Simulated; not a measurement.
# Relaxation of InP

Wanted: the geometry at rest of InP (a database entry, slightly rescaled), relaxing cell and atoms, and its electronic structure there.

All numbers below are computed with an electronic-structure code (DFT, PBE, no spin polarisation, plane waves, PAW).

### 1 The structure

Symmetry: F-43m, No. 216, cubic system. The conventional cell has a = 5.855 Å, b = 5.855 Å, c = 5.855 Å, α = 90.00°, β = 90.00°, γ = 90.00°. In (site symmetry -43m) is surrounded by 4 P at 2.54 Å. Around P (site symmetry -43m) lie 4 In at 2.54 Å.

The coordinates stand in the input below.

The first density is read from a saved solution for the starting cell.

### 2 The relaxation

File input.yaml:

```yaml
crystal:
  lattice:
    - [0.0, 2.927713, 2.927713]
    - [2.927713, 0.0, 2.927713]
    - [2.927713, 2.927713, 0.0]
  atoms:
    - { symbol: In, position: [0.0, 0.0, 0.0] }
    - { symbol: P, position: [0.25, 0.25, 0.25] }
  symmetry: { tolerance: 0.0003 }
kpoints:
  mp_grid: { grid: [8, 8, 8], shift: [0, 0, 0] }
magnetization:
  spin_polarized: false
scf:
  occupations: { method: fermi_dirac }
  lower_state_search: "off"
hamiltonian:
  pseudopotentials: { kind: paw }
  xc: pbe
basis:
  ecutwfc: 420
  fft_grid_basis: typed
relax:
  max_steps: 60
  cell: { p_target: 0.0 }
  f_tol: 0.03
output:
  forces: true
  stress: true
  eigenvalues: true
  bader: true
  populations: true
  elf: true
  write_potential: true
  volumetric_format: npy
  dos:
    e_range: [-12, 8]
    de: 0.05
    projected: { site_lists: { In: [In], P: [P] } }
checkpoint:
  read: saved_state
```

Run with:

```console
> dft run input.yaml --threads 2 --pin off --max-ram 3584MiB --backend cpu --events-out ev --progress --plain --runs-dir out
```

Before running it: what results should come out? Wanted: moves; energy gained; largest move; cell; volume; pressure at the end; gap; Bader charges.

As calculated:

| quantity | value |
| --- | --- |
| moves | 2 |
| energy gained | 14.1 meV/atom |
| largest move | 0.00 Å |
| space group (0.01 Å), before / after | F-43m / F-43m |
| cell | a = 4.215 Å, b = 4.215 Å, c = 4.215 Å, α = 60.00°, β = 60.00°, γ = 60.00° |
| volume | 26.47 Å³/atom (+5.5 %) |
| pressure at the end | -0.03 GPa |
| formation energy (elements from separate runs) | -0.24 eV/atom |
| gap (mesh) | 0.44 eV, direct |
| Bader charges | In +0.88, P -0.88 e |

In words: The volume grew by 5.5 %, and the atoms end where they began within the cell; the energy fell by 14.1 meV per atom. With 24 symmetry operations imposed, the end may be a saddle point towards distortions that break them. It is gapped: 0.44 eV, direct at the points sampled. A semilocal functional usually gives too small a gap. Against the elements' reference phases (In body-centred tetragonal, P black phosphorus; separate runs with the same functional) the formation energy is -0.24 eV per atom, a bound cell by that test. By Bader's partition In gives up most (+0.88 e) and P takes most (-0.88 e).

A measured lattice constant a of InP is 5.86875 Å (291.15 K; a printed reference work, data compilation); the calculated 5.961 Å misses it by +1.6 %. The calculation has no thermal expansion or zero-point motion, which count for tenths of a per cent.

Caveats: a band edge lies within two smearing widths of the Fermi level.

**Sources of the measured values.**

From a printed reference work, data compilation, for a bulk crystal of InP at 291.15 K: lattice constant a 5.86875 Å.

Run time: the run behind this (2 atoms in its input) took 19 s on 2 threads of Intel Xeon Platinum 8375C (Ice Lake), with a peak memory of 0.42 GiB. The host was shared, so the time is rough. The program was a development build.
